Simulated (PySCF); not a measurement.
# LiBr (SMILES [Li][Br]): CCSDT/STO-3G

Aim: the energy change on altering one bond length of LiBr at CCSDT/STO-3G, from 2 runs. The job is set up through a Python script.

The results are computed with PySCF 2.14.0.

11 further runs of the same task are left out: 11 set aside as unsound or not needed.

**Experimental background.**

**Q: How long is the bond?**
A: The equilibrium Li–Br distance in the gas-phase molecule is $2.17$ Å, a compiled value [4]. The rotational constant of the $X\,^1\Sigma^+$ ground state, compiled from molecular spectroscopy, is $B_e = 0.5554\ \mathrm{cm^{-1}}$ [6]. The two agree if the lithium is $^7\mathrm{Li}$; with $^6\mathrm{Li}$ the constant would be about 15% larger at the same distance.

**Q: What is the vibrational frequency?**
A: The compiled harmonic constant of the ground state is $\omega_e = 563.2\ \mathrm{cm^{-1}}$ [6]. Another reference work gives $563\ \mathrm{cm^{-1}}$ as the fundamental [1]. That label is doubtful, because anharmonicity puts the fundamental several $\mathrm{cm^{-1}}$ below $\omega_e$. A calculated harmonic frequency is best set beside the first value.

**Q: How strong is the bond?**
A: Reference works give a dissociation energy $D_e$ of $423\ \mathrm{kJ/mol}$, to neutral atoms rather than ions [1], a diatomic bond strength of $418\ \mathrm{kJ/mol}$ [2], and an experimental bond energy of $101\ \mathrm{kcal/mol}$ [3]. In common units these span about $5\ \mathrm{kJ/mol}$, so they suit a general comparison better than a fine test.

**Q: How large is the dipole moment?**
A: Compiled gas-phase values are $7.23$ D [4], $7.27$ D [5] and $24.26 \times 10^{-30}\ \mathrm{C\,m}$ [1]. The last equals the second after conversion, and the whole spread is below 1%.

**Q: What is known of the field gradient at bromine?**
A: The $^{79}\mathrm{Br}$ quadrupole coupling has a magnitude of $37.2\ \mathrm{MHz}$ in a compilation from 1955 [7]. This is an old value, and it does not fix the sign of the gradient.

Sources

[1] a printed reference work, on ionic bonding in gas-phase alkali halide molecules
[2] a printed reference work, on melting points, boiling points and bond dissociation energies
[3] a printed reference work, on polar covalence and bond energies of gaseous halides
[4] a printed reference work, on thermodynamic properties and molecular dipole moments tables
[5] a printed reference work, on bond lengths and dipole moments of small molecules
[6] a printed reference work, on spectroscopic constants of diatomic molecules
[7] a printed reference work, on nuclear quadrupole coupling in diatomic halides

This is context; the session makes no direct comparison.

### Step 1. Starting point

LiBr: 2 atoms, total charge 0, spin state singlet. SMILES: `[Li][Br]`. The shape is that of a PBE0-D4/def2-TZVP optimisation.

Bond lengths: Li1–Br2 2.172 Å.

### Step 2. The energy at CCSDT/STO-3G

File calc.py:

```python
from pyscf import gto, cc

molecule = gto.M(
    atom='Li -0.910300 0.277700 -0.476100; Br 0.939700 -0.337900 0.480100',
    basis='sto-3g',
    max_memory=1860,
    verbose=3,
)

myscf = molecule.RHF()
myscf.conv_tol = 1e-10
myscf.kernel()
if not myscf.converged:
    myscf = myscf.newton().run(myscf.mo_coeff, myscf.mo_occ)

mycc = cc.CCSDT(myscf, frozen=9)
mycc.kernel()
etot = mycc.e_tot
print('Final energy', etot)
```

On the command line:

```console
OMP_NUM_THREADS=1 python calc.py
```

Standard output:

```text
converged SCF energy = -2552.08334234575
_make_eris_incore_RCCSDT

WARN: A large `blksize` is being used, which may cause large memory consumption
      for storing contraction intermediates. If memory is sufficient, consider using
      `pyscf.cc.rccsdt_highm.RCCSDT` instead.

RCCSDT converged
E(RCCSDT) = -2552.105987010812   E_corr = -0.02264466506026288
E_corr(same-spin) = -0.00520960502521881
E_corr(oppo-spin) = -0.0174350600350441
Final energy -2552.1059870108115
```

Run time: 1.1 s. Hardware: 1 thread of Arm Neoverse V2, shared host; peak memory 0.12 GiB.

### Step 3. The distorted shape

File input.xyz:

```xyz
2
BrLi
Li    -2.390340     0.770193    -1.241081
Br     0.939700    -0.337900     0.480100
```

File job.py:

```python
from pyscf import gto, cc

system = gto.M(
    atom='input.xyz',
    charge=0,
    verbose=4,
    basis='sto-3g',
    max_memory=1860,
)

hf = system.RHF()
hf.conv_tol = 1e-10
hf.kernel()
if not hf.converged:
    hf = hf.newton().run(hf.mo_coeff, hf.mo_occ)

mycc = cc.CCSDT(hf, frozen=9)
mycc.kernel()
e_tot = mycc.e_tot
print('E = %.10f Eh' % e_tot)
```

On the command line:

```console
OMP_NUM_THREADS=1 python job.py
```

Standard output:

```text
PySCF version 2.14.0

[INPUT] num. atoms = 2
[INPUT] num. electrons = 38
[INPUT] charge = 0
[INPUT] spin (= nelec alpha-beta = 2S) = 0
[INPUT] symmetry False subgroup None
[INPUT] Mole.unit = angstrom
[INPUT] Symbol           X                Y                Z      unit          X                Y                Z       unit  Magmom
[INPUT]  1 Li    -2.390340000000   0.770193000000  -1.241081000000 AA   -4.517087944593   1.455453833057  -2.345303188401 Bohr   0.0
[INPUT]  2 Br     0.939700000000  -0.337900000000   0.480100000000 AA    1.775775639254  -0.638538457491   0.907257512404 Bohr   0.0

nuclear repulsion = 14.2146396022026
number of shells = 11
number of NR pGTOs = 69
number of NR cGTOs = 23
basis = sto-3g
ecp = {}

[... 20 lines left out ...]
WARN: HOMO -0.0375700497941212 == LUMO -0.0375700497941004
[... 22 lines left out ...]
converged SCF energy = -2551.90451598134
[... 16 lines left out ...]
WARN: A large `blksize` is being used, which may cause large memory consumption
[... 12 lines left out ...]
Init t2, MP2 energy = -2551.933338011669  E_corr(MP2) -0.028822030332
[... 25 lines left out ...]
RCCSDT converged
[... 3 lines left out ...]
E = -2551.9649500657 Eh
```

Run time: 1.6 s. Hardware: 1 thread of Arm Neoverse V2, shared host; peak memory 0.12 GiB.

### Step 4. What came out

At CCSDT/STO-3G, 9 core orbitals frozen:

| quantity | value |
| --- | --- |
| first shape: total energy | -2552.10599 Eh |
| first shape: dipole moment (Hartree–Fock density) | 4.66 D |
| first shape: HOMO energy (Hartree–Fock orbitals) | -7.52 eV |
| first shape: LUMO energy (Hartree–Fock orbitals) | 1.96 eV |
| first shape: HOMO–LUMO gap (Hartree–Fock orbitals) | 9.49 eV |
| first shape: correlation energy (9 core orbitals frozen) | -22.6 mEh |
| first shape: T1 diagnostic | 0.014 |
| distorted shape: total energy | -2551.96495 Eh |
| distorted shape: dipole moment (Hartree–Fock density) | 9.12 D |
| distorted shape: HOMO energy (Hartree–Fock orbitals) | -4.70 eV |
| distorted shape: LUMO energy (Hartree–Fock orbitals) | 0.38 eV |
| distorted shape: HOMO–LUMO gap (Hartree–Fock orbitals) | 5.09 eV |
| distorted shape: correlation energy (9 core orbitals frozen) | -60.4 mEh |
| distorted shape: T1 diagnostic | 0.063 |
| energy change with the Li1–Br2 bond stretched from 2.172 to 3.909 Å | 3.838 eV |

What this shows: With the Li1–Br2 bond stretched from 2.172 to 3.909 Å the energy rises by 3.84 eV (89 kcal/mol). The first shape isn't relaxed at this level, so the change isn't measured from a minimum. The minimal basis adds a large error of its own. The T1 diagnostic (distorted shape) of 0.063 is above the customary mark for such species, so a single reference may not serve.
